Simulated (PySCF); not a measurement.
# doublet [Cl2]−: levels of theory compared

Aim: a comparison of 6 runs (U-r2SCAN/aug-cc-pVTZ, U-revPBE/aug-cc-pVTZ, UB3LYP/aug-cc-pVTZ, UBHLYP/aug-cc-pVTZ, UCAM-B3LYP/aug-cc-pVTZ, UM06-L/aug-cc-pVTZ) of doublet [Cl2]−. 

Program for the calculation: PySCF 2.14.0.

2 further runs of the same task are left out: 2 set aside as unsound or not needed.

**Experimental background.**

Molecular chlorine, $\mathrm{Cl_2}$: measured properties

Chlorine is a diatomic gas under ordinary conditions. The values below are compiled ones from reference works and describe the gaseous molecule.

Spectroscopy gives an equilibrium bond length of $0.1989\ \mathrm{nm}$ [7]. Another compilation has $1.99\ \text{Å}$ [2], and an old value from band spectra is $1.98\ \text{Å}$ [8]. The harmonic constant of the stretching vibration is listed as $559.7\ \mathrm{cm^{-1}}$ [2]. An older spectroscopic value of $564.9\ \mathrm{cm^{-1}}$ [7] is doubtful, since it lies above the usual harmonic constant of about $560\ \mathrm{cm^{-1}}$, and the observed fundamental is lower still.

The spectroscopic dissociation energy $D_0$ is $2.481\ \mathrm{eV}$ [7]. The bond dissociation energy at $298\ \mathrm{K}$, from thermochemical data, is $58.2\ \mathrm{kcal/mol}$ [5], or about $2.5\ \mathrm{eV}$; the same figure is also tabulated simply as the bond energy [6]. The value at $298\ \mathrm{K}$ is expected to exceed $D_0$ by about $0.04\ \mathrm{eV}$, because it includes the thermal enthalpy of the atoms and the molecule. A static calculation without spin-orbit coupling should give a well deeper than $D_0$ by roughly $0.1\ \mathrm{eV}$, about one third of it from zero-point energy and the rest from the spin-orbit lowering of the two free atoms.

The first ionization energy is given as $11.48 \pm 0.01\ \mathrm{eV}$ [1] and as $11.50\ \mathrm{eV}$ [2]. For the electron affinity there are two older values, $2.44\ \mathrm{eV}$ [13] and $2.5\ \mathrm{eV}$ [12]. Both are close to the accepted adiabatic affinity of about $2.4\ \mathrm{eV}$; the vertical affinity is much smaller, as the bond lengthens considerably in the anion.

The mean polarizability volume is $4.50\ \text{Å}^3$ from molar refraction [11]. Other compiled values are $4.6 \times 10^{-30}\ \mathrm{m^3}$ [10] and an older $46.1 \times 10^{-25}\ \mathrm{cm^3}$ [9], which agree with each other at about $4.6\ \text{Å}^3$.

The molar heat capacity of the gas at constant pressure is $34.13\ \mathrm{J\,K^{-1}\,mol^{-1}}$ at $288.15\ \mathrm{K}$ and $1\ \mathrm{atm}$ [4]. At constant volume it is $6.01\ \mathrm{cal\,K^{-1}\,mol^{-1}}$ at room temperature [3], slightly below the usual value of roughly $6.1$ in the same unit.

Sources

[1] a printed reference work, on ionization potentials of molecular species
[2] a printed reference work, on atomic polarizabilities and spectroscopic constants of diatomic molecules
[3] a printed reference work, on kinetic theory and specific heats of gases
[4] a printed reference work, on heat capacities of gases and energy equipartition
[5] a printed reference work, on bond dissociation energies of gaseous molecules
[6] a printed reference work, on lone pairs, electronegativity and diatomic bond energies
[7] a printed reference work, on molecular spectroscopy data for small molecules
[8] a printed reference work, on interatomic potentials and constants of diatomic molecules
[9] a printed reference work, on high-pressure gas chromatography with supercritical mobile phases
[10] a printed reference work, on induced dipole interactions and molecular polarizabilities
[11] a printed reference work, on dipole moments and polarizabilities of small molecules
[12] a printed reference work, on ionization and excitation processes in gas plasmas
[13] a printed reference work, on molecular dipole moments, polarizabilities and electron affinities

This is context; the session makes no direct comparison.

## (1) The structure to begin with

[Cl2]−: 2 atoms, total charge -1, spin state doublet. SMILES of the parent species: `ClCl`. Geometry: relaxed at PBE0-D4/def2-TZVP. That shape belongs to the parent species and isn't relaxed for this state.

Bond lengths: Cl1–Cl2 1.982 Å.

## (2) The energy at U-r2SCAN/aug-cc-pVTZ (run 1)

input.xyz

```xyz
2
Cl2
Cl     0.845690    -0.281600     0.433600
Cl    -0.845690     0.281600    -0.433600
```

job.py

```python
from pyscf import gto, dft

mol = gto.M(
    atom='input.xyz',
    verbose=4,
    basis='aug-cc-pvtz',
    spin=1,
    charge=-1,
    max_memory=1860,
)

ks = dft.UKS(mol)
ks.xc = 'r2scan'
ks.grids.level = 5
ks.conv_tol = 1e-10
ks.kernel()
if not ks.converged:
    ks = ks.newton().run(ks.mo_coeff, ks.mo_occ)

etot = ks.e_tot
print('E(%s) = %.9f' % ('R2SCAN', etot))
```

Command:

```
OMP_NUM_THREADS=1 python job.py
```

Output:

```text
PySCF version 2.14.0

[... 54 lines left out ...]
WARN: HOMO -0.156706752200123 >= LUMO -0.156706752200122
[... 38 lines left out ...]
converged SCF energy = -920.37325521047  <S^2> = 0.75340383  2S+1 = 2.0034009
E(R2SCAN) = -920.373255210
```

Wall time 23 s (1 thread of Arm Neoverse V2, shared host); peak memory 0.54 GiB.

## (3) The energy at U-revPBE/aug-cc-pVTZ (run 2)

job.py

```python
from pyscf import gto, dft

mol = gto.M(
    atom='Cl 0.845690 -0.281600 0.433600; Cl -0.845690 0.281600 -0.433600',
    basis='aug-cc-pvtz',
    spin=1,
    max_memory=1860,
    charge=-1,
    verbose=3,
)

myscf = dft.UKS(mol, xc='revpbe')
myscf.grids.level = 5
myscf.conv_tol = 1e-10
myscf.kernel()
if not myscf.converged:
    myscf = myscf.newton().run(myscf.mo_coeff, myscf.mo_occ)

energy = myscf.e_tot
print('Final energy', energy)
```

Command:

```
OMP_NUM_THREADS=1 python job.py
```

Output:

```text
WARN: HOMO -0.154971004512189 >= LUMO -0.154971004512185

converged SCF energy = -920.269666649986  <S^2> = 0.75133063  2S+1 = 2.0013302
Final energy -920.2696666499863
```

Run time: 11 s. Hardware: 1 thread of Arm Neoverse V2, shared host; peak memory 0.49 GiB.

Runs 3 to 5 aren't shown in full; the table further down has their settings and results.

## (4) The energy at UM06-L/aug-cc-pVTZ (run 6)

run.py

```python
from pyscf import gto, dft

mol = gto.Mole()
mol.atom = '''
Cl     1.598122    -0.532147     0.819385
Cl    -1.598122     0.532147    -0.819385
'''
mol.basis = 'aug-cc-pvtz'
mol.max_memory = 1860
mol.spin = 1
mol.unit = 'bohr'
mol.charge = -1
mol.verbose = 3
mol.build()

mf = dft.UKS(mol)
mf.xc = 'm06-l'
mf.grids.level = 5
mf.conv_tol = 1e-10
mf.kernel()
if not mf.converged:
    mf = mf.newton().run(mf.mo_coeff, mf.mo_occ)

e_final = mf.e_tot
print('E = %.10f Eh' % e_final)
```

Command:

```
OMP_NUM_THREADS=1 python run.py
```

Output:

```text
converged SCF energy = -920.411248404657  <S^2> = 0.75232522  2S+1 = 2.0023239
E = -920.4112484047 Eh
```

Wall time 44 s (1 thread of Arm Neoverse V2, shared host); peak memory 0.54 GiB.

## (5) The series

| run | level | energy (Eh) | HOMO energy (eV) | LUMO energy (eV) | ⟨S²⟩ | wall time |
| --- | --- | --- | --- | --- | --- | --- |
| 1 | U-r2SCAN/aug-cc-pVTZ | -920.373255 | 1.95 | 3.34 | 0.753 | 23 s |
| 2 | U-revPBE/aug-cc-pVTZ | -920.269667 | 2.14 | 2.94 | 0.751 | 11 s |
| 3 | UB3LYP/aug-cc-pVTZ | -920.467599 | 1.44 | 3.44 | 0.752 | 12 s |
| 4 | UBHLYP/aug-cc-pVTZ | -920.429819 | 0.47 | 4.31 | 0.755 | 12 s |
| 5 | UCAM-B3LYP/aug-cc-pVTZ | -920.463588 | 0.20 | 4.37 | 0.754 | 19 s |
| 6 | UM06-L/aug-cc-pVTZ | -920.411248 | 2.47 | 3.54 | 0.752 | 44 s |

## (6) What came out

```
                                 quantity          value
                      run 6: total energy  -920.41125 Eh
run 6: HOMO energy (highest over α and β)        2.47 eV
 run 6: LUMO energy (lowest over α and β)        3.54 eV
                              run 6: ⟨S²⟩          0.752
```

In words: Totals of different functionals can't be ranked against each other. In runs 1, 2, 3, 4, 5, 6 the HOMO lies above zero, so the outermost electron may be held by the basis alone. All runs together took 2 min, the longest 44 s.
